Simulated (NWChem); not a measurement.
**UPBE0/cc-pVTZ run of PO (Phosphorus monoxide), part 1 of 2**

What is the vertical ionisation energy of PO (Phosphorus monoxide) at UPBE0/cc-pVTZ? Input form: an ASE script.

The results are computed with NWChem 7.3.0.

3 further runs of the same task are left out: 3 set aside as unsound or not needed. Runs told in other sessions of the task aren't counted.

**Experimental background.**

Q: How long is the bond?
A: Ultraviolet spectroscopy gives an equilibrium length $r_e = 1.4759$ Å [6]. An older compiled distance is $147.4$ pm [5]. Another old value, $1.449$ Å [4], is too short: it disagrees with the rotational constant below, whereas $1.4759$ Å fits it.

Q: What is the rotational constant?
A: For $^{31}\mathrm{P}^{16}\mathrm{O}$ in its $X\,^2\Pi$ ground state, the compiled $B_e$ is $0.7337$ cm$^{-1}$ [1].

Q: How far is the ground state split?
A: The two components of $X\,^2\Pi$ lie $223.8$ cm$^{-1}$ apart, an old value read from the heads of electronic bands [8].

Q: How strongly does PO bind an electron?
A: Compiled electron affinities of the neutral radical are $1.092$ eV [3] and $1.11$ eV [2], the latter being the older value. Spin-orbit coupling lowers neutral PO by half the doublet splitting, so a calculation without it overestimates the affinity by roughly $0.01$ eV on this account.

Q: How strong is the bond?
A: The compiled bond energy is $141$ kcal/mol [7]. Zero-point vibration takes up roughly $2$ kcal/mol of the well depth, so a static calculation should give a larger figure than a dissociation energy counted from the lowest vibrational level.

Sources

[1] a printed reference work, on spectroscopic constants of diatomic molecules
[2] a printed reference work, on molecular dipole moments, polarizabilities and electron affinities
[3] a printed reference work, on electron affinities of atoms and small molecules
[4] a printed reference work, on dissociation energies and lengths of chemical bonds
[5] a printed reference work, on bond energies and lengths of gaseous monoxides
[6] a printed reference work, on gas-phase molecular structures of inorganic molecules
[7] a printed reference work, on lone pairs, electronegativity and diatomic bond energies
[8] a printed reference work, on spectroscopic constants of diatomic molecules

This is context; the session makes no direct comparison.

### 1 The molecule

PO: 2 atoms, total charge 0, spin state doublet. SMILES: `O=[P]`. The shape is that of a PBE0-D4/def2-TZVP optimisation.

Bond lengths: O1–P2 1.474 Å.

### 2 Energy and gradient at UPBE0/cc-pVTZ

run.py reads:

```python
from ase import Atoms
from ase.calculators.nwchem import NWChem

atoms = Atoms(['O', 'P'], positions=[
    [0.000000, -0.000000, -0.009450],
    [-0.000000, 0.000000, 1.464540],
])

calc = NWChem(
    label='sp',
    theory='dft',
    memory='2200 mb',
    basis='cc-pVTZ',
    basispar='spherical bse',
    dft={'xc': 'pbe0', 'mult': '2', 'grid': 'xfine', 'convergence': 'energy 1e-08', 'iterations': '100', 'mulliken': None},
)
atoms.calc = calc

forces = atoms.get_forces()
print(f"energy = {atoms.get_potential_energy():.6f} eV")
print("forces (eV/A):")
for s, f in zip(atoms.symbols, forces):
    print(f"{s:2s} {f[0]:10.5f} {f[1]:10.5f} {f[2]:10.5f}")
```

Launch:

```sh
$ export ASE_NWCHEM_COMMAND="nwchem PREFIX.nwi > PREFIX.nwo"
$ python run.py
```

Log:

```text
energy = -11330.011796 eV
forces (eV/A):
O     0.00000    0.00000   -0.44897
P    -0.00000   -0.00000    0.44897
```

The calculator wrote sp.nwi:

```
title "sp"

permanent_dir sp

scratch_dir sp

start sp

geometry units angstrom nocenter noautosym noautoz
  O  0.0000000000000000e+00 -0.0000000000000000e+00 -9.4500000000000001e-03
  P  -0.0000000000000000e+00 0.0000000000000000e+00 1.4645400000000000e+00
end

memory 2200 mb

basis spherical bse noprint
   * library cc-pVTZ
end

dft
  xc pbe0
  mult 2
  grid xfine
  convergence energy 1e-08
  iterations 100
  mulliken
end

task dft gradient
```

sp.nwo:

```text
Northwest Computational Chemistry Package (NWChem) 7.3.0
             --------------------------------------------------------

           Job information
           ---------------

    nwchem branch   = 7.3.0
    use scalapack   = T
    input           = sp.nwi
    prefix          = sp.
    data base       = sp/sp.db
    status          = startup
    nproc           =        1

           Memory information
           ------------------

    heap     =     72089600 doubles =      550.0 Mbytes
    stack    =     72089597 doubles =      550.0 Mbytes
    global   =    144179200 doubles =     1100.0 Mbytes (distinct from heap & stack)
    total    =    288358397 doubles =     2200.0 Mbytes
    verify   = yes
    hardfail = no

           Directory information
           ---------------------

  0 permanent = sp
  0 scratch   = sp

                                NWChem Input Module
                                -------------------

                                        sp
                                        --

 Scaling coordinates for geometry "geometry" by  1.889725989
 (inverse scale =  0.529177249)

                             Geometry "geometry" -> ""
                             -------------------------

 Output coordinates in angstroms (scale by  1.889725989 to convert to a.u.)

  No.       Tag          Charge          X              Y              Z
 ---- ---------------- ---------- -------------- -------------- --------------
    1 O                    8.0000     0.00000000     0.00000000    -0.00945000
    2 P                   15.0000     0.00000000     0.00000000     1.46454000

      Atomic Mass
      -----------

      O                 15.994910
      P                 30.973760

 Effective nuclear repulsion energy (a.u.)      43.0812080679

            Nuclear Dipole moment (a.u.)
            ----------------------------
        X                 Y               Z
 ---------------- ---------------- ----------------
     0.0000000000     0.0000000000    41.3708262050

            XYZ format geometry
            -------------------
     2
 geometry
 O                     0.00000000     0.00000000    -0.00945000
 P                     0.00000000     0.00000000     1.46454000

 ==============================================================================
                                internuclear distances
 ------------------------------------------------------------------------------
       center one      |      center two      | atomic units |  angstroms
 ------------------------------------------------------------------------------
    2 P                |   1 O                |     2.78544  |     1.47399
 ------------------------------------------------------------------------------
                         number of included internuclear distances:          1
 ==============================================================================

                                 NWChem DFT Module
                                 -----------------

                                        sp

 Summary of "ao basis" -> "ao basis" (spherical)
 ------------------------------------------------------------------------------
       Tag                 Description            Shells   Functions and Types
 ---------------- ------------------------------  ------  ---------------------
 O                          cc-pVTZ                 10       30   4s3p2d1f
 P                          cc-pVTZ                 12       34   5s4p2d1f

  Caching 1-el integrals
  itol2e modified to match energy
  convergence criterion.
  tol_rho modified to match energy
  convergence criterion.

            General Information
            -------------------
          SCF calculation type: DFT
          Wavefunction type:  spin polarized.
          No. of atoms     :     2
          No. of electrons :    23
           Alpha electrons :    12
            Beta electrons :    11
          Charge           :     0
          Spin multiplicity:     2
          Use of symmetry is: off; symmetry adaption is: off
          Maximum number of iterations: 100
          AO basis - number of functions:    64
                     number of shells:    22
          Convergence on energy requested:  1.00D-08
          Convergence on density requested:  1.00D-05
          Convergence on gradient requested:  5.00D-04

              XC Information
              --------------
                         PBE0 Method XC Functional
                     Hartree-Fock (Exact) Exchange  0.250
[... 15 lines left out ...]
          Spatial weights used:  Erf1
[... 1 line left out ...]
          Convergence Information
[... 1 line left out ...]
          Convergence aids based upon iterative change in
          total energy or number of iterations.
[... 64 lines left out ...]
   convergence    iter        energy       DeltaE   RMS-Dens  Diis-err    time
[... 24 lines left out ...]
         Total DFT energy =     -416.370257154006
      One electron energy =     -660.825030462561
           Coulomb energy =      232.942834328057
    Exchange-Corr. energy =      -31.569269087375
 Nuclear repulsion energy =       43.081208067873
[... 5 lines left out ...]
                    DFT Final Alpha Molecular Orbital Analysis
[... 466 lines left out ...]
                     DFT Final Beta Molecular Orbital Analysis
[... 504 lines left out ...]
   alpha      1      2      3      4      5      6      7      8      9     10
    beta      1      2      3      4      6      5      7      8     11      9
 overlap   1.000  1.000  1.000  1.000  1.000  1.000  1.000  0.995  0.999  1.000

   alpha     11     12     13     14     15     16     17     18     19     20
    beta     10     13     12     14     15     18     17     19     16     20
 overlap   0.995  0.997  1.000  0.999  0.999  1.000  0.924  0.997  1.000  0.926

   alpha     21     22     23     24     25     26     27     28     29     30
    beta     22     21     23     25     24     26     27     28     29     30
 overlap   0.999  1.000  0.999  0.999  1.000  0.999  0.992  0.997  0.997  0.998

   alpha     31     32     33     34     35     36     37     38     39     40
    beta     31     33     32     35     34     36     38     37     40     39
 overlap   0.998  0.997  0.983  0.996  0.995  0.989  0.998  0.997  1.000  0.991

   alpha     41     42     43     44     45     46     47     48     49     50
    beta     41     43     42     44     45     46     47     48     50     49
 overlap   0.991  1.000  1.000  1.000  1.000  1.000  1.000  1.000  1.000  1.000

   alpha     51     52     53     54     55     56     57     58     59     60
    beta     51     53     52     55     54     56     57     58     60     59
 overlap   1.000  1.000  1.000  1.000  1.000  1.000  1.000  1.000  1.000  1.000

   alpha     61     62     63     64
    beta     62     61     63     64
 overlap   1.000  1.000  1.000  1.000

     --------------------------
     Expectation value of S2:
     --------------------------
      <S2> =      0.7556 (Exact =     0.7500)

 center of mass
 --------------
 x =   0.00000000 y =   0.00000000 z =   1.81901470

 moments of inertia (a.u.)
 ------------------
          81.837850307220           0.000000000000           0.000000000000
           0.000000000000          81.837850307220           0.000000000000
           0.000000000000           0.000000000000           0.000000000000

     Multipole analysis of the density
     ---------------------------------

     L   x y z        total         alpha         beta         nuclear
     -   - - -        -----         -----         ----         -------
     0   0 0 0     -0.000000    -12.000000    -11.000000     23.000000

     1   1 0 0      0.000000      0.000000      0.000000      0.000000
[... 8 lines of this table left out ...]
     2   0 0 2    -11.367013    -67.633916    -58.628076    114.894979

            General Information
            -------------------
          SCF calculation type: DFT
          Wavefunction type:  spin polarized.
          No. of atoms     :     2
          No. of electrons :    23
           Alpha electrons :    12
            Beta electrons :    11
          Charge           :     0
          Spin multiplicity:     2
          Use of symmetry is: off; symmetry adaption is: off
          Maximum number of iterations: 100
          AO basis - number of functions:    64
                     number of shells:    22
          Convergence on energy requested:  1.00D-08
          Convergence on density requested:  1.00D-05
          Convergence on gradient requested:  5.00D-04

              XC Information
              --------------
                         PBE0 Method XC Functional
                     Hartree-Fock (Exact) Exchange  0.250
          PerdewBurkeErnzerhof Exchange Functional  0.750
            Perdew 1991 LDA Correlation Functional  1.000 local
           PerdewBurkeErnz. Correlation Functional  1.000 non-local

             Grid Information
             ----------------
          Grid used for XC integration:  xfine
          Radial quadrature: Mura-Knowles
          Angular quadrature: Lebedev.
          Tag              B.-S. Rad. Rad. Pts. Rad. Cut. Ang. Pts.
          ---              ---------- --------- --------- ---------
          O                   0.60      100           7.0      1454
          P                   1.00      125           7.0      1454
          Grid pruning is: on
          Number of quadrature shells:   225
          Spatial weights used:  Erf1

          Convergence Information
          -----------------------
          Convergence aids based upon iterative change in
          total energy or number of iterations.
          Levelshifting, if invoked, occurs when the
          HOMO/LUMO gap drops below (HL_TOL):  1.00D-02
          DIIS, if invoked, will attempt to extrapolate
          using up to (NFOCK): 10 stored Fock matrices.

                    Damping( 0%)  Levelshifting(0.5)       DIIS
                  --------------- ------------------- ---------------
          dE  on:    start            ASAP                start
          dE off:    2 iters        100 iters           100 iters

      Screening Tolerance Information
      -------------------------------
          Density screening/tol_rho:  1.00D-11
          AO Gaussian exp screening on grid/accAOfunc:  18
          CD Gaussian exp screening on grid/accCDfunc:  20
          XC Gaussian exp screening on grid/accXCfunc:  20
          Schwarz screening/accCoul:  1.00D-09

                            NWChem DFT Gradient Module
                            --------------------------

                                        sp

  charge          =   0.00
  wavefunction    = open shell

                         DFT ENERGY GRADIENTS

    atom               coordinates                        gradient
                 x          y          z           x          y          z
   1 O       0.000000   0.000000  -0.017858   -0.000000  -0.000000   0.008731
   2 P       0.000000   0.000000   2.767579    0.000000   0.000000  -0.008731

                 ----------------------------------------
                 |  Time  |  1-e(secs)   |  2-e(secs)   |
                 ----------------------------------------
                 |  CPU   |       0.00   |       8.02   |
                 ----------------------------------------
                 |  WALL  |       0.00   |       8.02   |
                 ----------------------------------------

 Task  times  cpu:       29.5s     wall:       29.5s
 Total times  cpu:       29.6s     wall:       29.6s
```

Wall time 31 s (1 thread of Intel Xeon Platinum 8559C (Emerald Rapids), shared host); peak memory 0.13 GiB.

(Continued in part 2 of 2.)
